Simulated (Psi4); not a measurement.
**HF/cc-pVQZ-DK (sfX2C, sweep point 3) run of GaCl (SMILES [Cl][Ga])**

What is the vertical electron affinity of GaCl at HF/cc-pVQZ-DK (sfX2C, sweep point 3)? 

Program for the calculation: Psi4 1.11.

**Experimental background.**

Q: How long is the bond?
A: Electronic spectroscopy of the gaseous diatomic gives an equilibrium length r_e of 2.2017 Å for ⁶⁹Ga³⁵Cl in its ¹Σ ground state, as compiled in a reference work [1].

Q: What is the vibrational frequency?
A: The compiled harmonic wavenumber ω_e is 365.3 cm⁻¹ for the same isotopologue and state, also from electronic spectroscopy [1]. It is the harmonic constant, not the observed fundamental.

Q: How strong is the bond?
A: The compiled dissociation energy D₀ of ⁶⁹Ga³⁵Cl is 475 kJ/mol [1]. An older compilation gives 4.9 eV [2], which is the same within rounding. A well depth calculated without spin-orbit coupling should lie above D₀ by roughly 12 kJ/mol, about 2 from zero-point energy and 10 from the spin-orbit lowering of the separated atoms.

Q: Where does the molecule absorb in the ultraviolet?
A: Molecular absorption spectrometry of the gas uses a band at 248.2 nm [2].

Q: What are the nuclear quadrupole couplings?
A: For gallium, a compiled microwave value of e²Qq is −84.7 MHz [3]; a second compilation lists the same magnitude, without the sign, for ⁶⁹Ga [4]. It is an old value and outdated: later work gives a larger magnitude, roughly 92 MHz. For chlorine, the compiled microwave value is −20 MHz [3], also old and doubtful, since later work gives a smaller magnitude.

Sources

[1] a printed reference work, on Group 13 diatomic hydrides and halides
[2] a printed reference work, on molecular absorption spectrometry of diatomic metal halides
[3] a printed reference work, on nuclear quadrupole coupling in group III compounds
[4] a printed reference work, on nuclear quadrupole resonance data for metal compounds

The runs below aren't set against these values.

**1. Starting point**

GaCl: 2 atoms, total charge 0, spin state singlet. As SMILES, `[Cl][Ga]`. The coordinates come from a PBE0-D4/def2-TZVP relaxation.

Bond lengths: Cl1–Ga2 2.216 Å.

**2. The energy at HF/cc-pVQZ-DK (sfX2C, sweep point 3)**

Contents of job.inp:

```
memory 1.6 GB

molecule {
  0 1
  Cl     0.000000     0.000000    -0.023560
  Ga     0.000000     0.000000     2.192160
  symmetry c1
}

set {
  puream true
  scf_type pk
  relativistic x2c
}

energy("hf/cc-pVQZ-DK")
```

Launch:

```
psi4 job.inp job.out -n 1
```

job.out:

```text
Psi4 1.11 release

Relativistic analytic gradients are not implemented yet, re-routing to finite differences.

   => Loading Basis Set <=

    Name: CC-PVQZ-DK
    Role: ORBITAL
    Keyword: BASIS

         ---------------------------------------------------------
                                   SCF
                              RHF Reference
                        1 Threads,   1525 MiB Core
         ---------------------------------------------------------

  ==> Geometry <==

    Molecular point group: c1
    Full point group: C_inf_v

    Geometry (in Angstrom), charge = 0, multiplicity = 1:

       Center              X                  Y                   Z               Mass
    ------------   -----------------  -----------------  -----------------  -----------------
         CL           0.000000000000     0.000000000000    -1.469951539536    34.968852682000
         GA           0.000000000000     0.000000000000     0.745768460464    68.925573500000

  Running in c1 symmetry.

  Rotational constants: A = ************  B =      0.14801  C =      0.14801 [cm^-1]
  Rotational constants: A = ************  B =   4437.29110  C =   4437.29110 [MHz]
  Nuclear repulsion =  125.862649623187977

  Charge       = 0
  Multiplicity = 1
  Electrons    = 48
  Nalpha       = 24
  Nbeta        = 24

  ==> Algorithm <==

  SCF Algorithm Type is PK.
  DIIS enabled.
  MOM disabled.
  Fractional occupation disabled.
  Guess Type is SAD.
  Energy threshold   = 1.00e-06
  Density threshold  = 1.00e-06
  Integral threshold = 1.00e-12

  ==> Primary Basis <==

  Basis Set: CC-PVQZ-DK
    Blend: CC-PVQZ-DK
    Number of shells: 37
    Number of basis functions: 127
    Number of Cartesian functions: 158
    Spherical Harmonics?: true
    Max angular momentum: 4

   => Loading Basis Set <=

    Name: (CC-PVQZ-DK AUX)
    Role: DECON
    Keyword: BASIS_RELATIVISTIC

  ==> Integral Setup <==

  Using in-core PK algorithm.
   Calculation information:
      Number of atoms:                   2
      Number of AO shells:              37
      Number of primitives:            199
      Number of atomic orbitals:       158
      Number of basis functions:       127

      Integral cutoff                 1.00e-12
      Number of threads:                 1

  Performing in-core PK
  Using 66072512 doubles for integral storage.
  We computed 244721 shell quartets total.
  Whereas there are 247456 unique shell quartets.

  ==> DiskJK: Disk-Based J/K Matrices <==

    J tasked:                  Yes
    K tasked:                  Yes
    wK tasked:                  No
    Memory [MiB]:             1144
    Schwarz Cutoff:          1E-12

 OEINTS: Using relativistic (X2C) overlap, kinetic, and potential integrals.
         ------------------------------------------------------------
         Spin-Free X2C Integrals at the One-Electron Level (SFX2C-1e)
         ------------------------------------------------------------

  ==> X2C Options <==

    Computational Basis: CC-PVQZ-DK
    X2C Basis: (CC-PVQZ-DK AUX)
    The X2C Hamiltonian will be computed in the X2C Basis

    Comparing only 127 out of 239 elements of H_Dirac

    The 1-norm of |H_X2C - H_Dirac| is: 423.611234091028

    WARNING: The X2C and Dirac Hamiltonians have substatially different eigenvalues!
             This is probably caused by the recontraction of the basis set.

  Minimum eigenvalue in the overlap matrix is 2.3799389567E-04.
  Reciprocal condition number of the overlap matrix is 5.0615830619E-05.
    Using symmetric orthogonalization.

  ==> Pre-Iterations <==

  SCF Guess: Superposition of Atomic Densities via on-the-fly atomic UHF (no occupation information).

   -------------------------
    Irrep   Nso     Nmo
   -------------------------
     A        127     127
   -------------------------
    Total     127     127
   -------------------------

  ==> Iterations <==

                        Total Energy        Delta E     RMS |[F,P]|

   @RHF iter SAD: -2398.26432750620552   -2.39826e+03   0.00000e+00
   @RHF iter   1: -2401.82141997887584   -3.55709e+00   1.92083e-02 ADIIS/DIIS
   @RHF iter   2: -2402.05415387679659   -2.32734e-01   2.07699e-02 ADIIS/DIIS
   @RHF iter   3: -2403.21509168220928   -1.16094e+00   8.02445e-04 ADIIS/DIIS
   @RHF iter   4: -2403.21963674503786   -4.54506e-03   2.04528e-04 ADIIS/DIIS
   @RHF iter   5: -2403.22000659029118   -3.69845e-04   5.65869e-05 DIIS
   @RHF iter   6: -2403.22004063716804   -3.40469e-05   9.53415e-06 DIIS
   @RHF iter   7: -2403.22004316036509   -2.52320e-06   2.83545e-06 DIIS
   @RHF iter   8: -2403.22004340823332   -2.47868e-07   6.69170e-07 DIIS
  Energy and wave function converged.

  ==> Post-Iterations <==

    Orbital Energies [Eh]
    ---------------------

    Doubly Occupied:

       1A   -383.715413     2A   -105.169836     3A    -49.305144
       4A    -42.763673     5A    -42.763673     6A    -42.762529
       7A    -10.589224     8A     -7.990321     9A     -7.989642
      10A     -7.989642    11A     -6.602130    12A     -4.548656
      13A     -4.548656    14A     -4.544843    15A     -1.193940
      16A     -1.192540    17A     -1.192540    18A     -1.188151
      19A     -1.188151    20A     -1.049044    21A     -0.543822
      22A     -0.442289    23A     -0.442289    24A     -0.355848

    Virtual:

      25A      0.026305    26A      0.026305    27A      0.079677
      28A      0.131929    29A      0.153388    30A      0.153388
      31A      0.209972    32A      0.209972    33A      0.215804
      34A      0.238239    35A      0.255431    36A      0.255431
      37A      0.403834    38A      0.406656    39A      0.406656
      40A      0.523866    41A      0.523866    42A      0.536293
      43A      0.594274    44A      0.594274    45A      0.664515
      46A      0.664515    47A      0.689962    48A      0.689962
      49A      0.708081    50A      0.708081    51A      0.723277
      52A      0.745022    53A      0.755849    54A      0.755849
      55A      0.757660    56A      0.757660    57A      0.804267
      58A      0.960517    59A      0.980311    60A      0.980311
      61A      1.136208    62A      1.541524    63A      1.541524
      64A      1.557623    65A      1.557623    66A      1.563060
      67A      1.570898    68A      1.570898    69A      1.660544
      70A      1.660544    71A      1.744237    72A      1.744237
      73A      1.852045    74A      1.901579    75A      1.901579
      76A      1.918964    77A      1.918964    78A      1.931116
      79A      1.931116    80A      1.945115    81A      1.945115
      82A      1.971679    83A      1.971679    84A      2.025560
      85A      2.090187    86A      2.090187    87A      2.103044
      88A      2.103044    89A      2.157134    90A      2.157134
      91A      2.188530    92A      2.212958    93A      2.212958
      94A      2.253614    95A      2.602756    96A      2.602756
      97A      2.734771    98A      2.827258    99A      3.137292
     100A      3.137292   101A      3.967111   102A      3.967111
     103A      3.973120   104A      3.973120   105A      3.985640
     106A      4.046643   107A      4.046643   108A      4.150017
     109A      4.150017   110A      4.162862   111A      4.196274
     112A      4.196274   113A      4.330535   114A      4.330535
     115A      4.340598   116A      4.340598   117A      4.467141
     118A      4.467141   119A      4.607768   120A      4.807388
     121A      4.807388   122A      4.855798   123A      6.140220
     124A      6.145233   125A      6.145233   126A      7.129274
     127A     22.874525

    Final Occupation by Irrep:
              A
    DOCC [    24 ]
    NA   [    24 ]
    NB   [    24 ]

  @RHF Final Energy: -2403.22004340823332

   => Energetics <=

    Nuclear Repulsion Energy =            125.8626496231879770
    One-Electron Energy =               -3598.0214671693670425
    Two-Electron Energy =                1068.9387741379455292
    Total Energy =                      -2403.2200434082333231

Computation Completed

Properties will be evaluated at   0.000000,   0.000000,   0.000000 [a0]

Properties computed using the SCF density matrix

 Multipole Moments:

 ------------------------------------------------------------------------------------
     Multipole            Electronic (a.u.)      Nuclear  (a.u.)        Total (a.u.)
 ------------------------------------------------------------------------------------

 L = 1.  Multiply by 2.5417464519 to convert [e a0] to [Debye]
 Dipole X            :          0.0000000            0.0000000            0.0000000
 Dipole Y            :          0.0000000            0.0000000            0.0000000
 Dipole Z            :          4.5423743           -3.5344566            1.0079177
 Magnitude           :                                                    1.0079177

 ------------------------------------------------------------------------------------

	total time  =         79 seconds =       1.32 minutes

    Psi4 run time: 0:01:19.78
```

Run time: 82 s. Hardware: 1 thread of Intel Xeon at 2.70GHz, shared host; peak memory 1.5 GiB.

[end of part 1 of 2]
